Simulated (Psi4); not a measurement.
# B3LYP/cc-pVTZ run of MgF2 (SMILES [F][Mg][F]), part 2 of 2

Psi4 1.11. The steps go on from the part before.

**3. The doublet cation: the energy at UB3LYP/cc-pVTZ**

File f2mg.xyz:

```xyz
3
F2Mg
F     -1.414800     0.734800    -0.700800
Mg    -0.003600    -0.021600    -0.004400
F      1.407500    -0.778000     0.691900
```

File run.py:

```python
import numpy as np
from ase.calculators.psi4 import Psi4
from ase.io import read

a = read('f2mg.xyz')
calc = Psi4(atoms=a, method='b3lyp', basis='cc-pVTZ', memory='1600MB', num_threads=1, charge=1, multiplicity=2, label='psi4-calc', reference='uks')
calc.psi4.set_options({'puream': True, 'e_convergence': 1e-09, 'd_convergence': 1e-08, 'scf_type': 'pk', 'dft_radial_points': 99, 'dft_spherical_points': 590, 'maxiter': 100})
a.calc = calc

print(f'energy: {a.get_potential_energy():.6f} eV')
```

Run with:

```console
$ python run.py
```

psi4-calc.dat:

```text
=> Loading Basis Set <=

    Name: CC-PVTZ
    Role: ORBITAL
    Keyword: BASIS

         ---------------------------------------------------------
                                   SCF
                              UKS Reference
                        1 Threads,   1525 MiB Core
         ---------------------------------------------------------

  ==> Geometry <==

    Molecular point group: c1
    Full point group: C1

    Geometry (in Angstrom), charge = 1, multiplicity = 2:

       Center              X                  Y                   Z               Mass
    ------------   -----------------  -----------------  -----------------  -----------------
         F           -1.411169348440     0.756400000000    -0.696369348440    18.998403162730
         MG           0.000030651560     0.000000000000     0.000030651560    23.985041697000
         F            1.411130651560    -0.756400000000     0.696330651560    18.998403162730

  Running in c1 symmetry.

  Rotational constants: A = 844593045.37981  B =      0.14554  C =      0.14554 [cm^-1]
  Rotational constants: A = 25320262508411.76172  B =   4363.14629  C =   4363.14629 [MHz]
  Nuclear repulsion =   77.741575511207913

  Charge       = 1
  Multiplicity = 2
  Electrons    = 29
  Nalpha       = 15
  Nbeta        = 14

  ==> Algorithm <==

  SCF Algorithm Type is PK.
  DIIS enabled.
  MOM disabled.
  Fractional occupation disabled.
  Guess Type is SAD.
  Energy threshold   = 1.00e-09
  Density threshold  = 1.00e-08
  Integral threshold = 1.00e-12

  ==> Primary Basis <==

  Basis Set: CC-PVTZ
    Blend: CC-PVTZ
    Number of shells: 32
    Number of basis functions: 94
    Number of Cartesian functions: 109
    Spherical Harmonics?: true
    Max angular momentum: 3

  ==> DFT Potential <==

   => LibXC <=

    Version 7.1.2

   => Composite Functional: B3LYP <=

    B3LYP Hyb-GGA Exchange-Correlation Functional

    Deriv               =              1
    GGA                 =           TRUE
    Meta                =          FALSE

    Exchange Hybrid     =           TRUE
    MP2 Hybrid          =          FALSE

   => Exchange Functionals <=

    0.0800   Slater exchange
    0.7200         Becke 88

   => Exact (HF) Exchange <=

    0.2000               HF

   => Correlation Functionals <=

    0.1900   Vosko, Wilk & Nusair (VWN5_RPA)
    0.8100   Lee, Yang & Parr

   => LibXC Density Thresholds  <==

    XC_HYB_GGA_XC_B3LYP:  1.00E-15

   => Molecular Quadrature <=

    Radial Scheme          =       TREUTLER
    Pruning Scheme         =           NONE
    Nuclear Scheme         =       TREUTLER

    Blocking Scheme        =         OCTREE
    BS radius alpha        =              1
    Pruning alpha          =              1
    Radial Points          =             99
    Spherical Points       =            590
    Total Points           =         169281
    Total Blocks           =           1312
    Max Points             =            256
    Max Functions          =             94
    Weights Tolerance      =       1.00E-15

  ==> Integral Setup <==

  Using in-core PK algorithm.
   Calculation information:
      Number of atoms:                   3
      Number of AO shells:              32
      Number of primitives:            124
      Number of atomic orbitals:       109
      Number of basis functions:        94

      Integral cutoff                 1.00e-12
      Number of threads:                 1

  Performing in-core PK
  Using 19940690 doubles for integral storage.
  We computed 118467 shell quartets total.
  Whereas there are 139656 unique shell quartets.

  ==> DiskJK: Disk-Based J/K Matrices <==

    J tasked:                  Yes
    K tasked:                  Yes
    wK tasked:                  No
    Memory [MiB]:              801
    Schwarz Cutoff:          1E-12

  Cached 100.0% of DFT collocation blocks in 0.335 [GiB].

  Minimum eigenvalue in the overlap matrix is 8.9824133719E-04.
  Reciprocal condition number of the overlap matrix is 2.2936358184E-04.
    Using symmetric orthogonalization.

  ==> Pre-Iterations <==

  SCF Guess: Superposition of Atomic Densities via on-the-fly atomic UHF (no occupation information).

   -------------------------
    Irrep   Nso     Nmo
   -------------------------
     A         94      94
   -------------------------
    Total      94      94
   -------------------------

  ==> Iterations <==

                        Total Energy        Delta E     RMS |[F,P]|

   @UKS iter SAD:  -399.12558712575020   -3.99126e+02   0.00000e+00
   @UKS iter   1:  -399.47625868551950   -3.50672e-01   4.54177e-03 DIIS/ADIIS
   @UKS iter   2:  -399.40861649577238    6.76422e-02   6.86187e-03 DIIS/ADIIS
   @UKS iter   3:  -399.42328662173344   -1.46701e-02   5.07486e-03 DIIS/ADIIS
   @UKS iter   4:  -399.52065433917056   -9.73677e-02   1.69381e-03 DIIS/ADIIS
   @UKS iter   5:  -399.53156745987758   -1.09131e-02   2.50949e-04 DIIS/ADIIS
   @UKS iter   6:  -399.53174629111487   -1.78831e-04   1.19508e-04 DIIS/ADIIS
   @UKS iter   7:  -399.53178946981188   -4.31787e-05   6.32455e-05 DIIS
   @UKS iter   8:  -399.53180420436257   -1.47346e-05   1.87795e-05 DIIS
   @UKS iter   9:  -399.53180518756113   -9.83199e-07   9.73406e-06 DIIS
   @UKS iter  10:  -399.53180556131082   -3.73750e-07   1.81592e-07 DIIS
   @UKS iter  11:  -399.53180556110897    2.01851e-10   3.05188e-07 DIIS
   @UKS iter  12:  -399.53180556138756   -2.78590e-10   1.40530e-07 DIIS
   @UKS iter  13:  -399.53180556146026   -7.27027e-11   3.38533e-08 DIIS
   @UKS iter  14:  -399.53180556146515   -4.88853e-12   9.98982e-10 DIIS
  Energy and wave function converged.

  ==> Post-Iterations <==

   Electrons on quadrature grid:
      Nalpha   =   14.9999997936 ; deviation = -2.064e-07
      Nbeta    =   13.9999998077 ; deviation = -1.923e-07
      Ntotal   =   28.9999996013 ; deviation = -3.987e-07

   @Spin Contamination Metric:   7.417821341E-03
   @S^2 Expected:                7.500000000E-01
   @S^2 Observed:                7.574178213E-01
   @S   Expected:                5.000000000E-01
   @S   Observed:                5.000000000E-01

    Orbital Energies [Eh]
    ---------------------

    Alpha Occupied:

       1A    -47.162289     2A    -24.974503     3A    -24.974463
       4A     -3.437947     5A     -2.184249     6A     -2.183740
       7A     -2.181391     8A     -1.450695     9A     -1.445117
      10A     -0.742455    11A     -0.741578    12A     -0.731870
      13A     -0.715664    14A     -0.698838    15A     -0.697524

    Alpha Virtual:

      16A     -0.309197    17A     -0.213524    18A     -0.208082
      19A     -0.133305    20A     -0.082418    21A     -0.057286
      22A     -0.055517    23A     -0.013646    24A     -0.013590
      25A      0.020273    26A      0.042687    27A      0.051937
      28A      0.173755    29A      0.300884    30A      0.303701
      31A      0.353951    32A      0.476644    33A      0.476646
      34A      0.478464    35A      0.484632    36A      0.502887
      37A      0.527986    38A      0.527986    39A      0.528686
      40A      0.537208    41A      0.537325    42A      0.555864
      43A      0.576021    44A      0.670382    45A      0.732187
      46A      0.738866    47A      0.748222    48A      0.749849
      49A      0.760012    50A      1.145464    51A      1.399975
      52A      1.677972    53A      1.684247    54A      1.700625
      55A      1.795698    56A      1.795992    57A      1.922967
      58A      1.947133    59A      2.272350    60A      2.295354
      61A      2.389552    62A      2.562679    63A      4.267911
      64A      4.306195    65A      4.369722    66A      4.407786
      67A      4.436352    68A      4.625900    69A      6.551741
      70A      6.554953    71A      6.555874    72A      6.557540
      73A      6.559110    74A      6.562295    75A      6.564602
      76A      6.576546    77A      6.582638    78A      6.588020
      79A      6.598859    80A      6.603448    81A      6.603846
      82A      6.617219    83A      7.932393    84A      7.933101
      85A      7.987972    86A      7.989205    87A      8.080484
      88A      8.117464    89A      8.233362    90A      8.305401
      91A      8.341834    92A      8.365343    93A     10.562605
      94A     11.295638

    Beta Occupied:

       1A    -47.162481     2A    -24.958683     3A    -24.958647
       4A     -3.438231     5A     -2.184664     6A     -2.183941
       7A     -2.181558     8A     -1.406877     9A     -1.400840
      10A     -0.716772    11A     -0.699800    12A     -0.683516
      13A     -0.681973    14A     -0.617105

    Beta Virtual:

      15A     -0.583837    16A     -0.306924    17A     -0.206679
      18A     -0.205463    19A     -0.130795    20A     -0.081390
      21A     -0.056985    22A     -0.055364    23A     -0.012906
      24A     -0.012869    25A      0.023039    26A      0.053917
      27A      0.057671    28A      0.178393    29A      0.301362
      30A      0.303870    31A      0.356989    32A      0.479033
      33A      0.479209    34A      0.482717    35A      0.484335
      36A      0.507308    37A      0.528490    38A      0.528491
      39A      0.531194    40A      0.537440    41A      0.537577
      42A      0.581711    43A      0.591005    44A      0.673790
      45A      0.747214    46A      0.748979    47A      0.754788
      48A      0.762163    49A      0.765351    50A      1.149725
      51A      1.417075    52A      1.710695    53A      1.714359
      54A      1.716330    55A      1.824978    56A      1.826243
      57A      1.951316    58A      1.952511    59A      2.299453
      60A      2.299981    61A      2.403036    62A      2.576000
      63A      4.318876    64A      4.334712    65A      4.420367
      66A      4.435723    67A      4.449208    68A      4.638636
      69A      6.589390    70A      6.590495    71A      6.599576
      72A      6.599793    73A      6.601809    74A      6.601971
      75A      6.603675    76A      6.605782    77A      6.606538
      78A      6.606989    79A      6.609795    80A      6.610979
      81A      6.620061    82A      6.621352    83A      7.988866
      84A      7.992010    85A      8.044644    86A      8.047720
      87A      8.126902    88A      8.135874    89A      8.252307
      90A      8.351082    91A      8.359738    92A      8.385558
      93A     10.592620    94A     11.323871

    Final Occupation by Irrep:
              A
    DOCC [    14 ]
    SOCC [     1 ]
    NA   [    15 ]
    NB   [    14 ]

  @UKS Final Energy:  -399.53180556146515

   => Energetics <=

    Nuclear Repulsion Energy =             77.7415755112079125
    One-Electron Energy =                -705.4507404993671571
    Two-Electron Energy =                 258.2103653743740210
    DFT Exchange-Correlation Energy =     -30.0330059476798752
    Empirical Dispersion Energy =           0.0000000000000000
    VV10 Nonlocal Energy =                  0.0000000000000000
    Total Energy =                       -399.5318055614651485

  UHF NO Occupations:
  HONO-2 :   13  A 1.9998754
  HONO-1 :   14  A 1.9967512
  HONO-0 :   15  A 1.0000000
  LUNO+0 :   16  A 0.0032488
  LUNO+1 :   17  A 0.0001246
  LUNO+2 :   18  A 0.0001152
  LUNO+3 :   19  A 0.0000734

Computation Completed

Properties will be evaluated at   0.000000,   0.000000,   0.000000 [a0]

Properties computed using the SCF density matrix

 Multipole Moments:

 ------------------------------------------------------------------------------------
     Multipole            Electronic (a.u.)      Nuclear  (a.u.)        Total (a.u.)
 ------------------------------------------------------------------------------------

 L = 1.  Multiply by 2.5417464519 to convert [e a0] to [Debye]
 Dipole X            :         -0.0002082            0.0000369           -0.0001713
 Dipole Y            :          0.0001540            0.0000000            0.0001540
 Dipole Z            :         -0.0000626            0.0000369           -0.0000257
 Magnitude           :                                                    0.0002318

 ------------------------------------------------------------------------------------

	total time  =         12 seconds =       0.20 minutes
```

Standard output:

```text
energy: -10871.814190 eV
```

Wall time 14 s (1 thread of Intel Xeon 6975P-C (Granite Rapids), shared host); peak memory 1.1 GiB.

**4. What came out**

This closing draws on all 2 parts.

Level: B3LYP/cc-pVTZ.

```
                                          quantity          value
                        singlet MgF2: total energy  -400.00266 Eh
                       singlet MgF2: dipole moment         0.00 D
                         singlet MgF2: HOMO energy       -9.81 eV
                         singlet MgF2: LUMO energy       -2.04 eV
                       singlet MgF2: HOMO–LUMO gap        7.77 eV
            singlet MgF2: largest force on an atom     0.176 eV/Å
                      doublet cation: total energy  -399.53181 Eh
doublet cation: HOMO energy (highest over α and β)      -16.79 eV
 doublet cation: LUMO energy (lowest over α and β)      -15.89 eV
                              doublet cation: ⟨S²⟩          0.757
vertical ionisation energy (to the doublet cation)      12.813 eV
```

**Reading.** Removing an electron at fixed nuclei costs 12.81 eV (295 kcal/mol). −ε(HOMO) before ionisation, 9.81 eV, is 3.01 eV below this ionisation energy. Mulliken charges (singlet MgF2) run from -0.45 on F1 to +0.90 on Mg2.
